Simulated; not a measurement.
**UBHLYP/3-21G run of PH (SMILES [PH])**

What is the energy change on altering one bond length of PH at UBHLYP/3-21G? 

The calculation is run with an electronic-structure code.

57 further runs of the same task are left out: 57 set aside as unsound or not needed.

**What is known from experiment.**

The values here are for the free PH radical in the gas phase and its deuterated form PD, all taken from reference works. For the X ³Σ⁻ ground state, an equilibrium P–H bond length of 1.422 Å is tabulated [2]. Rotational analysis of the emission bands of ³¹P²H gives r₀ = 1.429 Å in the same state and 1.461 Å in the excited A ³Π state [3], so the bond lengthens by 0.032 Å on excitation. The r₀ values are effective lengths for the lowest vibrational level and include zero-point motion, which makes them longer than the equilibrium length by roughly 0.01 Å.

The rotational constants B₀, from the electronic emission spectrum, are 8.412 cm⁻¹ (X ³Σ⁻) and 8.025 cm⁻¹ (A ³Π) for ³¹P¹H, and 4.363 and 4.175 cm⁻¹ for the same two states of ³¹P²H [3]. Deuteration nearly halves B₀ because it almost doubles the reduced mass, while the drop from X to A in both isotopologues reflects the longer bond of the excited state. These constants also refer to the lowest vibrational level, and so lie slightly below the equilibrium constants.

The harmonic frequency ωₑ of the ground state is tabulated as 2380 cm⁻¹ [2], but this is an old value, and later measurements give about 2365 cm⁻¹. The electron affinity of the neutral radical is 1.03 eV [1].

Sources

[1] a printed reference work, on molecular dipole moments, polarizabilities and electron affinities
[2] a printed reference work, on ab initio calculations of small molecule properties
[3] a printed reference work, on spectroscopic constants of diatomic molecules

The runs below aren't set against these values.

## (1) The molecule

The species is PH (2 atoms), meant as a triplet with charge 0. As SMILES, `[PH]`. The shape is that of a GFN2-xTB optimisation.

Bond lengths: P1–H2 1.399 Å.

## (2) A single-point energy at UBHLYP/3-21G

molecule.yaml reads:

```yaml
crystal:
  periodic: [false, false, false]
  atoms:
    - {symbol: P, position_ang: [0.000000, 0.000000, 0.000000]}
    - {symbol: H, position_ang: [0.000000, 0.000000, 1.399070]}
basis:
  gaussian: {orbitals: 3-21G.json}
magnetization: {spin_polarized: true, initial_magnetization: 2}
hamiltonian: {xc: {name: BHLYP}}
accuracy: high
```

The basis set 3-21G is read from a file made from the Basis Set Exchange's data (not shown).

Launch:

```bash
$ dft run molecule.yaml --threads 1 --pin off --max-ram 2610MiB --events-out events.jsonl --progress --plain --runs-dir runs
```

What it wrote:

```text
Warning: RAYON_NUM_THREADS=1 ignored (pool sized by the plan → 1); use --threads N
Functional definition: BHLYP
  name "BHLYP"
  parameter a = 0.5
  exchange = (1 - a)*b88_x + a*exact_x
  correlation = lyp_c
277 factors; integrals over basis functions are off by at most 2.2e-9 eV
mean field evaluation 1: about -9255.5996 eV, gradient 2.8e0 eV
mean field evaluation 2: about -9255.6686 eV, gradient 8.9e-1 eV
mean field evaluation 4: about -9255.6764 eV, gradient 7.8e-2 eV
mean field evaluation 8: about -9255.6741 eV, gradient 1.1e-3 eV
mean field evaluation 16: about -9255.6741 eV, gradient 1.5e-8 eV
mean field -9255.67410315 eV, -340.1397495696 hartree, gradient 1.4e-8 eV, S^2 2.003533; 0 other end points of the search recorded, 0 dependent functions left out
reference -9255.67411846 eV, -340.1397501321 hartree; 9, 7 occupied and 6, 8 virtual orbitals, 277 factors
Total energy: -9255.67411846 eV, -340.1397501321 hartree
```

Wall time 0.64 s (1 thread of Arm Neoverse V1, shared host).

## (3) The distorted shape

job.yaml reads:

```yaml
crystal:
  periodic: [false, false, false]
  atoms:
    - symbol: P
      position_ang: [0.000000, 0.000000, -0.349730]
    - symbol: H
      position_ang: [0.000000, 0.000000, 1.399070]
basis:
  gaussian:
    orbitals: 3-21G.json
hamiltonian:
  xc: {name: BHLYP}
accuracy: high
magnetization:
  spin_polarized: true
  initial_magnetization: 2
```

The basis set 3-21G is read from a file made from the Basis Set Exchange's data (not shown).

Launch:

```bash
$ dft run job.yaml --threads 1 --pin off --max-ram 2610MiB --events-out events.jsonl --progress --plain --runs-dir runs
```

What it wrote:

```text
Warning: RAYON_NUM_THREADS=1 ignored (pool sized by the plan → 1); use --threads N
[... 5 set-up lines as earlier in the session ...]
276 factors; integrals over basis functions are off by at most 2.3e-9 eV
mean field evaluation 1: about -9255.1138 eV, gradient 2.2e0 eV
mean field evaluation 2: about -9255.1622 eV, gradient 8.4e-1 eV
mean field evaluation 4: about -9255.1752 eV, gradient 2.2e-1 eV
mean field evaluation 8: about -9255.1773 eV, gradient 3.0e-3 eV
mean field evaluation 16: about -9255.1773 eV, gradient 3.5e-8 eV
mean field -9255.17733145 eV, -340.1214935462 hartree, gradient 3.5e-8 eV, S^2 2.012874; 0 other end points of the search recorded, 0 dependent functions left out
reference -9255.17734710 eV, -340.1214941215 hartree; 9, 7 occupied and 6, 8 virtual orbitals, 276 factors
Total energy: -9255.17734710 eV, -340.1214941215 hartree
```

Run time: 0.64 s. Hardware: 1 thread of Arm Neoverse V1, shared host.

## (4) Outcome

Level: UBHLYP/3-21G.

| quantity | value |
| --- | --- |
| first shape: total energy | -340.13975 Eh |
| first shape: ⟨S²⟩ | 2.004 |
| distorted shape: total energy | -340.12149 Eh |
| distorted shape: ⟨S²⟩ | 2.013 |
| energy change with the P1–H2 bond stretched from 1.399 to 1.749 Å | 0.497 eV |

In words: With the P1–H2 bond stretched from 1.399 to 1.749 Å the energy rises by 0.50 eV (47.9 kJ/mol). The first shape isn't relaxed at this level, so the change isn't measured from a minimum.
